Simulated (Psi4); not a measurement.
# BHLYP/def2-TZVP run of GeH3Cl (chlorogermane)

Aim: the vertical ionisation energy of GeH3Cl (chlorogermane) at BHLYP/def2-TZVP, from 2 runs. 

The results are computed with Psi4 1.11.

**Experimental background.**

The values here refer to the free GeH₃Cl molecule, a symmetric top of C₃ᵥ symmetry, and all are compiled values from reference works. The Ge–Cl bond length is 2.150 Å, from infrared and microwave spectroscopy of the gas [3]. The total electric dipole moment in the gas phase is 2.13 ± 0.02 D [2].

Vibrational spectroscopy of the gas gives all six fundamentals, three of species a₁ and three doubly degenerate ones of species e. The Ge–H stretches lie at 2121 cm⁻¹ (ν₁, a₁) and 2129.1 cm⁻¹ (ν₄, e) [1]. The GeH₃ deformations follow at 848 cm⁻¹ (ν₂, a₁) and 874.7 cm⁻¹ (ν₅, e), and the GeH₃ rock at 603.9 cm⁻¹ (ν₆, e) [1]. The lowest fundamental, mainly the Ge–Cl stretch, is at 423 cm⁻¹ (ν₃, a₁) [1]. The two Ge–H stretches are thus only about 8 cm⁻¹ apart, with the degenerate one higher, while the two deformations differ by about 27 cm⁻¹ in the same order.

These are observed fundamentals, and anharmonicity places the two Ge–H stretches some tens of cm⁻¹ below the corresponding harmonic frequencies, with much smaller effects expected for the Ge–Cl stretch. The compiled values suit a general check of a calculation better than a fine test.

Sources

[1] a printed reference work, on vibrational frequencies of small polyatomic molecules
[2] a printed reference work, on gas-phase electric dipole moments of inorganic molecules
[3] a printed reference work, on gas-phase molecular structures, bond lengths and angles

This is context; the session makes no direct comparison.

### Step 1. The molecule

GeH3Cl: 5 atoms, total charge 0, spin state singlet. SMILES: `[Cl][GeH3]`. The shape is that of a PBE0-D4/def2-TZVP optimisation.

Bond lengths: Cl1–Ge2 2.155 Å, Ge2–H3 1.532 Å, Ge2–H4 1.532 Å, Ge2–H5 1.532 Å. Angles: Cl1–Ge2–H3 107.1°, Cl1–Ge2–H4 107.1°, Cl1–Ge2–H5 107.1°, H3–Ge2–H4 111.7°, H3–Ge2–H5 111.7°, H4–Ge2–H5 111.7°.

### Step 2. A single-point energy at BHLYP/def2-TZVP

calc.in

```
memory 1600 mb

molecule {
  0 1
  Cl
  Ge 1 r2
  H 2 r3 1 a3
  H 2 r4 3 a4 1 d4
  H 2 r5 4 a5 3 d5

  r2 = 2.155134
  r3 = 1.531843
  a3 = 107.11447
  r4 = 1.531812
  a4 = 111.72742
  d4 = 117.00925
  r5 = 1.53187
  a5 = 111.72076
  d5 = -125.98986
  symmetry c1
  no_reorient
  no_com
}

set {
  reference            rks
  puream               true
  e_convergence        1e-09
  d_convergence        1e-08
  scf_type             pk
  dft_radial_points    99
  dft_spherical_points 590
}

energy('bhhlyp/def2-TZVP')
print_variables()
```

Run with:

```sh
$ psi4 -i calc.in -o calc.out -n 1
```

calc.out, cut to the lines that bear on the results:

```text
[...]
  Running in c1 symmetry.
[...]
  Nuclear repulsion =  176.393821016206658
[...]
  Multiplicity = 1
[...]
  Nalpha       = 26
  Nbeta        = 26
[...]
    Number of basis functions: 103
[...]
   @RKS iter   1: -2537.53311841440609   -2.03399e+00   2.89438e-02 ADIIS/DIIS
[...]
   @RKS iter  11: -2539.02937798547327   -2.27374e-12   4.15398e-09 DIIS
[...]
    Orbital Energies [Eh]
    ---------------------
    Doubly Occupied:
       1A   -401.258283     2A   -102.778640     3A    -50.713704
       4A    -45.070587     5A    -45.069277     6A    -45.069277
       7A     -9.866681     8A     -7.516044     9A     -7.512021
      10A     -7.512021    11A     -6.624046    12A     -4.723869
      13A     -4.719962    14A     -4.719962    15A     -1.415667
      16A     -1.412721    17A     -1.412721    18A     -1.408618
      19A     -1.408618    20A     -0.922024    21A     -0.643766
      22A     -0.440075    23A     -0.440064    24A     -0.434241
      25A     -0.368460    26A     -0.368455
[...]
  @RKS Final Energy: -2539.02937798547327
   => Energetics <=
    Nuclear Repulsion Energy =            176.3938210162066582
    One-Electron Energy =               -3883.9173689528925024
    Two-Electron Energy =                1223.9187341902049866
    DFT Exchange-Correlation Energy =     -55.4245642389923958
    Empirical Dispersion Energy =           0.0000000000000000
    VV10 Nonlocal Energy =                  0.0000000000000000
    Total Energy =                      -2539.0293779854728200
[...]
 Multipole Moments:
 ------------------------------------------------------------------------------------
     Multipole            Electronic (a.u.)      Nuclear  (a.u.)        Total (a.u.)
 ------------------------------------------------------------------------------------
 L = 1.  Multiply by 2.5417464519 to convert [e a0] to [Debye]
 Dipole X            :         -0.0002219            0.0001564           -0.0000655
 Dipole Y            :         -0.0001967            0.0001441           -0.0000527
 Dipole Z            :          2.5099141           -1.7035761            0.8063381
 Magnitude           :                                                    0.8063381
[...]
```

Wall time 9.3 s (1 thread of Intel Xeon Gold 6455B (Sapphire Rapids), shared host); peak memory 0.7 GiB.

### Step 3. The doublet cation

clgeh3.json

```json
{
 "schema_name": "qcschema_input",
 "schema_version": 1,
 "molecule": {
  "schema_name": "qcschema_molecule",
  "schema_version": 2,
  "symbols": ["Cl", "Ge", "H", "H", "H"],
  "geometry": [-3.54474826, -0.04743213, 1.21188136, 0.30575769, -0.02626719, -0.1145174, 0.30311207, 1.24003828, -2.71761514, 1.16974047, -2.78488939, -0.26569549, 1.86043537, 1.47946658, 1.80790098],
  "molecular_charge": 1,
  "molecular_multiplicity": 2,
  "fix_symmetry": "c1"
 },
 "driver": "energy",
 "model": {
  "method": "bhhlyp",
  "basis": "def2-TZVP"
 },
 "keywords": {
  "reference": "uks",
  "puream": true,
  "e_convergence": 1e-09,
  "d_convergence": 1e-08,
  "scf_type": "pk",
  "dft_radial_points": 99,
  "dft_spherical_points": 590,
  "maxiter": 200
 }
}
```

Run with:

```sh
$ psi4 --qcschema clgeh3.json -n 1 --memory 1600MB
```

stdout, cut to the lines that bear on the results:

```text
[...]
  Running in c1 symmetry.
[...]
  Nuclear repulsion =  176.393822154375727
[...]
  Multiplicity = 2
[...]
  Nalpha       = 26
  Nbeta        = 25
[...]
    Number of basis functions: 103
[...]
   @UKS iter   1: -2537.10572307878920   -1.60659e+00   2.89599e-02 ADIIS/DIIS
[...]
   @UKS iter  52: -2538.61476028214065   -1.45519e-11   2.25491e-09 DIIS
[...]
   @S^2 Observed:                7.604275424E-01
[...]
    Orbital Energies [Eh]
    ---------------------
    Alpha Occupied:
       1A   -401.492606     2A   -103.138802     3A    -50.948932
       4A    -45.306267     5A    -45.304429     6A    -45.303722
       7A    -10.221753     8A     -7.883171     9A     -7.866439
      10A     -7.862737    11A     -6.858833    12A     -4.960335
      13A     -4.954670    14A     -4.952554    15A     -1.652751
      16A     -1.648996    17A     -1.646771    18A     -1.641694
      19A     -1.641612    20A     -1.263189    21A     -0.889369
      22A     -0.754726    23A     -0.723246    24A     -0.708145
      25A     -0.650780    26A     -0.625450
    Alpha Virtual:
[...]
  @UKS Final Energy: -2538.61476028214065
   => Energetics <=
    Nuclear Repulsion Energy =            176.3938221543757265
    One-Electron Energy =               -3870.0026279535309186
    Two-Electron Energy =                1210.2413913355358090
    DFT Exchange-Correlation Energy =     -55.2473458185214668
    Empirical Dispersion Energy =           0.0000000000000000
    VV10 Nonlocal Energy =                  0.0000000000000000
    Total Energy =                      -2538.6147602821406508
[...]
 Multipole Moments:
 ------------------------------------------------------------------------------------
     Multipole            Electronic (a.u.)      Nuclear  (a.u.)        Total (a.u.)
 ------------------------------------------------------------------------------------
 L = 1.  Multiply by 2.5417464519 to convert [e a0] to [Debye]
 Dipole X            :          1.4974838           -1.6106043           -0.1131205
 Dipole Y            :          0.0772213           -0.0087801            0.0684412
 Dipole Z            :         -0.4093893            0.5550220            0.1456327
 Magnitude           :                                                    0.1966960
[...]
```

The result, in JSON:

```text
{
 "driver": "energy",
 "model": {
  "method": "bhhlyp",
  "basis": "def2-TZVP"
 },
 "success": true,
 "return_result": -2538.6147602821407,
 "properties": {
  "calcinfo_nbasis": 103,
  "calcinfo_nmo": 103,
  "calcinfo_nalpha": 26,
  "calcinfo_nbeta": 25,
  "calcinfo_natom": 5,
  "nuclear_repulsion_energy": 176.39382215437573,
  "return_energy": -2538.6147602821407,
  "scf_one_electron_energy": -3870.002627953531,
  "scf_two_electron_energy": 1210.2413913355358,
  "scf_xc_energy": -55.24734581852147,
  "scf_dipole_moment": [-0.11312049585299544, 0.06844118409277863, 0.14563268643502614],
  "scf_total_energy": -2538.6147602821407,
  "scf_iterations": 52
 }
}
```

Run time: 47 s. Hardware: 1 thread of Intel Xeon Gold 6455B (Sapphire Rapids), shared host; peak memory 0.7 GiB.

### Step 4. What came out

At BHLYP/def2-TZVP:

| quantity | value |
| --- | --- |
| singlet GeH3Cl: total energy | -2539.02938 Eh |
| singlet GeH3Cl: dipole moment | 2.05 D |
| singlet GeH3Cl: HOMO energy | -10.03 eV |
| singlet GeH3Cl: LUMO energy | 0.65 eV |
| singlet GeH3Cl: HOMO–LUMO gap | 10.67 eV |
| doublet cation: total energy | -2538.61476 Eh |
| doublet cation: HOMO energy (highest over α and β) | -16.74 eV |
| doublet cation: LUMO energy (lowest over α and β) | -12.57 eV |
| doublet cation: ⟨S²⟩ | 0.760 |
| vertical ionisation energy (to the doublet cation) | 11.282 eV |

**Reading.** Removing an electron at fixed nuclei costs 11.28 eV (260 kcal/mol). −ε(HOMO) before ionisation, 10.03 eV, is 1.26 eV below this ionisation energy.
